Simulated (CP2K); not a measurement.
# H2Te (TeH2) at PM6

What is the energy change on altering one bond length of H2Te (TeH2) at PM6? 

Program for the calculation: CP2K 2026.2.

**What is known from experiment.**

Hydrogen telluride, H₂Te: measured properties of the free molecule

Q: How long is the Te–H bond?
A: Reference works give 1.653 Å for the gas, an r₀ value for the ground state from infrared spectroscopy [1], and 1.658 Å [5]. A third compiled figure, 169 pm [6], is old and too long; the usual length is about 1.66 Å. The two shorter values suit a general check of a computed geometry, but their 0.005 Å difference is not a fine test.

Q: What is the H–Te–H angle?
A: It is close to a right angle. Compiled values for the gas are 90.3° [2] and, for the r₀ structure, 90.2° [4]. An older value of 89.5 ± 1° [3] covers both within its uncertainty.

Q: What are the rotational constants?
A: For the ground vibrational level, a reference work lists A₀ = 6.248, B₀ = 6.097 and C₀ = 3.036 cm⁻¹ [4]. A₀ and B₀ differ by only 0.151 cm⁻¹, so the molecule is close to an oblate symmetric top.

Q: Where does the bending vibration lie?
A: The compiled value for ν₂ in the electronic ground state, X ¹A₁, is 860.79 cm⁻¹, from infrared spectroscopy of the gas [1]. This is an observed, anharmonic frequency; a calculated harmonic one should lie higher, by roughly 2 %.

Q: How much energy removes the first electron?
A: The first ionisation potential is 9.138 eV, a reference-work value taken from the limit of a Rydberg series in the ultraviolet absorption of the gas [1]. The matching calculated quantity is the energy difference between ion and molecule, not an orbital energy.

Sources

[1] a printed reference work, on molecular constants of electronic states of triatomic hydrides
[2] a printed reference work, on bond lengths and angles of gas-phase molecules
[3] a printed reference work, on bond angles and ionic crystal lattice energies
[4] a printed reference work, on rotational constants and geometry of small molecules
[5] a printed reference work, on equilibrium geometries of small hydride molecules
[6] a printed reference work, on bonding and hybridisation in main-group hydrides

The runs below aren't set against these values.

## 1. The system as given

The species is H2Te (3 atoms), meant as a singlet with charge 0. SMILES: `[H][Te][H]`. The shape comes from GFN2-xTB, which is rough for such elements, and wasn't checked as a minimum.

Bond lengths: Te1–H2 1.641 Å, Te1–H3 1.641 Å. Angles: H2–Te1–H3 87.9°.

## 2. Energy and gradient at PM6

gas.inp reads:

```
&GLOBAL
  PROJECT gas
  RUN_TYPE ENERGY_FORCE
  PRINT_LEVEL MEDIUM
&END GLOBAL
&FORCE_EVAL
  METHOD Quickstep
  &DFT
    &QS
      METHOD PM6
      EPS_DEFAULT 1.0E-10
      &SE
        &COULOMB
          CUTOFF [angstrom] 50
          RC_RANGE [angstrom] 0
        &END COULOMB
        &EXCHANGE
          CUTOFF [angstrom] 50
          RC_RANGE [angstrom] 0
        &END EXCHANGE
      &END SE
    &END QS
    &POISSON
      PERIODIC NONE
      POISSON_SOLVER ANALYTIC
    &END POISSON
    &SCF
      SCF_GUESS ATOMIC
      EPS_SCF 1.0E-07
      MAX_SCF 30
      &OT
        MINIMIZER DIIS
        PRECONDITIONER FULL_ALL
      &END OT
      &OUTER_SCF
        EPS_SCF 1.0E-07
        MAX_SCF 5
      &END OUTER_SCF
    &END SCF
    &PRINT
      &MOMENTS
        PERIODIC F
        REFERENCE COM
        MAX_MOMENT 1
      &END MOMENTS
      &MO_CUBES
        NLUMO 5
        NHOMO -1
        WRITE_CUBE F
      &END MO_CUBES
      &HIRSHFELD OFF
      &END HIRSHFELD
    &END PRINT
  &END DFT
  &SUBSYS
    &CELL
      ABC 14.3 12 13.2
      PERIODIC NONE
    &END CELL
    &COORD
      Te     0.004890    -0.008080    -0.787900
      H      1.136250    -0.016490     0.401160
      H     -1.141140     0.024570     0.386740
    &END COORD
    &TOPOLOGY
      &CENTER_COORDINATES
      &END CENTER_COORDINATES
    &END TOPOLOGY
  &END SUBSYS
  &PRINT
    &FORCES ON
    &END FORCES
  &END PRINT
&END FORCE_EVAL
```

Run with:

```
$ OMP_NUM_THREADS=1 cp2k.psmp gas.inp > gas.out
```

The program printed:

```text
CP2K| version string:                                       CP2K version 2026.2
[...]
 GLOBAL| Method name                                                        CP2K
[...]
 GLOBAL| Run type                                                   ENERGY_FORCE
[...]
                             - Atoms:                                          3
[...]
                             - Spherical basis functions:                      6
[...]
 Number of electrons:                                                          8
[...]
     1 OT DIIS     0.15E+00    0.0     0.77537010       -10.3846257571 -1.04E+01
[...]
    18 OT DIIS     0.15E+00    0.0     0.00000002       -12.1004171897 -3.06E-13
  *** SCF run converged in    18 steps ***
  Core-core repulsion energy [eV]:                             92.87145905542518
  Core Hamiltonian energy [eV]:                              -481.52082216278870
  Two-electron integral energy [eV]:                          118.76053226762149
  Electronic energy [eV]:                                    -422.14055602897798
  Total energy [eV]:                                         -329.26909697355279
  Atomic reference energy [eV]:                               329.68067549791732
  Heat of formation [kcal/mol]:                                 9.49122699967887
[...]
 SE_DIPOLE| Moment [Debye]          0.01634890      -0.02729384      -2.66179013
 SE_DIPOLE| Derivative [a.u.]       0.00000000       0.00000000       0.00000000
 *** WARNING in qs_scf_post_se.F:140 :: Printing of MO cube files not ***
 *** implemented for Semi-Empirical method.                           ***
 ENERGY| Total FORCE_EVAL ( QS ) energy [hartree]            -12.100417189705651
 FORCES| Atomic forces [hartree/bohr]
 FORCES|   Atom     x               y               z               |f|
 FORCES|      1  4.42290082E-05 -1.19243322E-04 -1.16776538E-02   1.16783463E-02
 FORCES|      2  2.46780496E-02 -3.85559691E-04  6.00988249E-03   2.54022337E-02
 FORCES|      3 -2.47222786E-02  5.04803013E-04  5.66777131E-03   2.53686720E-02
 FORCES| Sum    -1.38777878E-17 -4.33680869E-19  0.00000000E+00
 FORCES| Total atomic force                                       1.38845624E-17
[...]
```

It took 1.2 s on 1 thread of Intel Xeon Platinum 8375C at 2.90GHz (Ice Lake), shared host; peak memory 0.19 GiB.

## 3. The distorted shape, same level

molecule.inp reads:

```
&GLOBAL
  PROJECT_NAME molecule
  RUN_TYPE ENERGY_FORCE
  PRINT_LEVEL MEDIUM
&END GLOBAL
&FORCE_EVAL
  METHOD Quickstep
  &DFT
    CHARGE 0
    MULTIPLICITY 1
    &QS
      METHOD PM6
      EPS_DEFAULT 1.0E-10
      &SE
        &COULOMB
          CUTOFF [angstrom] 50
          RC_RANGE [angstrom] 0
        &END COULOMB
        &EXCHANGE
          CUTOFF [angstrom] 50
          RC_RANGE [angstrom] 0
        &END EXCHANGE
      &END SE
    &END QS
    ! no periodic images
    &POISSON
      PERIODIC NONE
      POISSON_SOLVER ANALYTIC
    &END POISSON
    &SCF
      SCF_GUESS ATOMIC
      EPS_SCF 1.0E-07
      MAX_SCF 30
      &OT ON
        MINIMIZER DIIS
        PRECONDITIONER FULL_ALL
      &END OT
      &OUTER_SCF
        EPS_SCF 1.0E-07
        MAX_SCF 5
      &END OUTER_SCF
    &END SCF
    &PRINT
      &MOMENTS
        PERIODIC F
        REFERENCE COM
        MAX_MOMENT 1
      &END MOMENTS
      &MO_CUBES
        NLUMO 5
        NHOMO -1
        WRITE_CUBE F
      &END MO_CUBES
      &HIRSHFELD OFF
      &END HIRSHFELD
    &END PRINT
  &END DFT
  ! atoms, cell and kinds
  &SUBSYS
    ! box in angstrom
    &CELL
      ABC [angstrom] 14.4 12 13.3
      PERIODIC NONE
    &END CELL
    &COORD
      Te     0.119526    -0.011346    -0.905398
      H      1.250886    -0.019756     0.283662
      H     -1.141140     0.024570     0.386740
    &END COORD
    &TOPOLOGY
      &CENTER_COORDINATES
      &END CENTER_COORDINATES
    &END TOPOLOGY
  &END SUBSYS
  ! extra output
  &PRINT
    &FORCES ON
    &END FORCES
  &END PRINT
&END FORCE_EVAL
```

Run with:

```
$ OMP_NUM_THREADS=1 cp2k.psmp -i molecule.inp -o molecule.out
```

The program printed:

```text
CP2K| version string:                                       CP2K version 2026.2
[...]
 GLOBAL| Method name                                                        CP2K
[...]
 GLOBAL| Run type                                                   ENERGY_FORCE
[...]
                             - Atoms:                                          3
[...]
                             - Spherical basis functions:                      6
[...]
 Number of electrons:                                                          8
[...]
     1 OT DIIS     0.15E+00    0.0     0.74426860       -10.4883015832 -1.05E+01
[...]
    18 OT DIIS     0.15E+00    0.0     0.00000002       -12.0990316186 -1.01E-13
  *** SCF run converged in    18 steps ***
  Core-core repulsion energy [eV]:                             89.01851994733518
  Core Hamiltonian energy [eV]:                              -479.73814131440736
  Two-electron integral energy [eV]:                          122.97645539952529
  Electronic energy [eV]:                                    -418.24991361464470
  Total energy [eV]:                                         -329.23139366730953
  Atomic reference energy [eV]:                               329.68067549791732
  Heat of formation [kcal/mol]:                                10.36068596560901
[...]
 SE_DIPOLE| Moment [Debye]         -0.11328607      -0.02402016      -2.57027813
 SE_DIPOLE| Derivative [a.u.]       0.00000000       0.00000000       0.00000000
 *** WARNING in qs_scf_post_se.F:140 :: Printing of MO cube files not ***
 *** implemented for Semi-Empirical method.                           ***
 ENERGY| Total FORCE_EVAL ( QS ) energy [hartree]            -12.099031618635745
 FORCES| Atomic forces [hartree/bohr]
 FORCES|   Atom     x               y               z               |f|
 FORCES|      1 -3.69382807E-02  8.10748332E-04  1.40395646E-02   3.95247171E-02
 FORCES|      2  2.56466336E-02 -3.47914528E-04  1.14491018E-02   2.80883035E-02
 FORCES|      3  1.12916471E-02 -4.62833804E-04 -2.54886664E-02   2.78816718E-02
 FORCES| Sum     4.16333634E-17  1.51788304E-18  0.00000000E+00
 FORCES| Total atomic force                                       4.16610240E-17
[...]
```

Wall time 1.2 s (1 thread of Intel Xeon Platinum 8375C at 2.90GHz (Ice Lake), shared host); peak memory 0.19 GiB.

## 4. Outcome

Level: PM6.

```
                                                          quantity          value
                                         first shape: total energy   -12.10042 Eh
                                        first shape: dipole moment         2.66 D
            first shape: heat of formation at this unrelaxed shape   9.5 kcal/mol
                             first shape: largest force on an atom     1.306 eV/Å
                                     distorted shape: total energy   -12.09903 Eh
                                    distorted shape: dipole moment         2.57 D
        distorted shape: heat of formation at this unrelaxed shape  10.4 kcal/mol
                         distorted shape: largest force on an atom     2.032 eV/Å
energy change with the Te1–H3 bond stretched from 1.641 to 1.806 Å       0.038 eV
```

With the Te1–H3 bond stretched from 1.641 to 1.806 Å the energy rises by 0.04 eV (0.9 kcal/mol). The first shape isn't relaxed at this level, so the change isn't measured from a minimum. The largest force (first shape) is 1.31 eV/Å: the shape isn't a stationary point for this species at this level.
